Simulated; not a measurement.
# Li2BPt3: the cost of one run

Program: an electronic-structure code. Level of theory: DFT PBEsol, scalar-relativistic, plane waves, PAW. These are calculated values, not measurements.

## (1) The starting structure

It takes space group P4_332 (No. 212, cubic). The conventional cell has a = 6.756 Å, b = 6.756 Å, c = 6.756 Å, α = 90.00°, β = 90.00°, γ = 90.00°. Around Li (site symmetry 3) lie 3 Li at 2.57 Å and 9 Pt at 2.75 to 2.83 Å. B (site symmetry 32) has 6 Pt at 2.15 Å as nearest neighbours. Pt (site symmetry 2) is surrounded by 2 B at 2.15 Å.

Structure file:

```xyz
24
Lattice="6.7559 0.0000 0.0000 0.0000 6.7559 0.0000 0.0000 0.0000 6.7559" Properties=species:S:1:pos:R:3 pbc="T T T"
Li    2.0554    2.0554    2.0554
Li    3.0116    3.7443    0.3664
Li    1.3226    4.7005    5.4333
Li    0.3664    3.0116    3.7443
Li    5.4333    1.3226    4.7005
Li    6.3895    6.3895    6.3895
Li    4.7005    5.4333    1.3226
Li    3.7443    0.3664    3.0116
B     5.9114    2.5335    0.8445
B     2.5335    0.8445    5.9114
B     4.2224    4.2224    4.2224
B     0.8445    5.9114    2.5335
Pt    0.8445    2.0969    6.3480
Pt    2.9700    2.5335    4.6590
Pt    2.5335    4.6590    2.9700
Pt    0.4079    4.2224    1.2810
Pt    4.2224    1.2810    0.4079
Pt    6.3480    0.8445    2.0969
Pt    5.9114    5.4749    3.7859
Pt    3.7859    5.9114    5.4749
Pt    4.6590    2.9700    2.5335
Pt    1.2810    0.4079    4.2224
Pt    2.0969    6.3480    0.8445
Pt    5.4749    3.7859    5.9114
```

This cell was relaxed beforehand with the same method: volume 12.85 Å³/atom, gap on the mesh none (metal).

## (2) Level of theory: r2SCAN

input.yaml reads:

```yaml
crystal:
  lattice:
    - [6.7559016913, 0.0, 0.0]
    - [0.0, 6.7559016913, 0.0]
    - [0.0, 0.0, 6.7559016913]
  atoms:
    - { symbol: Li, position: [0.3042308597, 0.3042308597, 0.3042308597] }
    - { symbol: Li, position: [0.4457691403, 0.5542308597, 0.0542308597] }
    - { symbol: Li, position: [0.1957691403, 0.6957691403, 0.8042308597] }
    - { symbol: Li, position: [0.0542308597, 0.4457691403, 0.5542308597] }
    - { symbol: Li, position: [0.8042308597, 0.1957691403, 0.6957691403] }
    - { symbol: Li, position: [0.9457691403, 0.9457691403, 0.9457691403] }
    - { symbol: Li, position: [0.6957691403, 0.8042308597, 0.1957691403] }
    - { symbol: Li, position: [0.5542308597, 0.0542308597, 0.4457691403] }
    - { symbol: B, position: [0.875, 0.375, 0.125] }
    - { symbol: B, position: [0.375, 0.125, 0.875] }
    - { symbol: B, position: [0.625, 0.625, 0.625] }
    - { symbol: B, position: [0.125, 0.875, 0.375] }
    - { symbol: Pt, position: [0.125, 0.3103822973, 0.9396177027] }
    - { symbol: Pt, position: [0.4396177027, 0.375, 0.6896177027] }
    - { symbol: Pt, position: [0.375, 0.6896177027, 0.4396177027] }
    - { symbol: Pt, position: [0.0603822973, 0.625, 0.1896177027] }
    - { symbol: Pt, position: [0.625, 0.1896177027, 0.0603822973] }
    - { symbol: Pt, position: [0.9396177027, 0.125, 0.3103822973] }
    - { symbol: Pt, position: [0.875, 0.8103822973, 0.5603822973] }
    - { symbol: Pt, position: [0.5603822973, 0.875, 0.8103822973] }
    - { symbol: Pt, position: [0.6896177027, 0.4396177027, 0.375] }
    - { symbol: Pt, position: [0.1896177027, 0.0603822973, 0.625] }
    - { symbol: Pt, position: [0.3103822973, 0.9396177027, 0.125] }
    - { symbol: Pt, position: [0.8103822973, 0.5603822973, 0.875] }
basis:
  ecutwfc: 500
kpoints:
  mp_grid: { grid: [6, 6, 6] }
  band_path:
    path:
      - [[0.0, 0.0, 0.0], [0.0, 0.5, 0.0], [0.5, 0.5, 0.0], [0.0, 0.0, 0.0], [0.5, 0.5, 0.5], [0.0, 0.5, 0.0]]
      - [[0.5, 0.5, 0.5], [0.5, 0.5, 0.0]]
    npoints: 10
hamiltonian:
  xc: r2scan
scf:
  occupations: { method: gaussian, width: 0.1 }
  n_extra_bands: 60
output:
  forces: true
  stress: true
  eigenvalues: true
  populations: true
  dos: { projected: true, de: 0.02, nscf_kmesh: { grid: [9, 9, 9] } }
  bader: false
```

Command:

```sh
$ dft run input.yaml --threads 8 --pin off --max-ram 22528MiB --backend cpu --events-out ev --progress --plain --runs-dir out
```

**Question.** How long does this run take on 8 threads of Intel Xeon at 2.50GHz (Skylake/Cascade Lake), shared host, and how much memory does it need?

About 3.9 min, with a peak of 5.6 GiB.
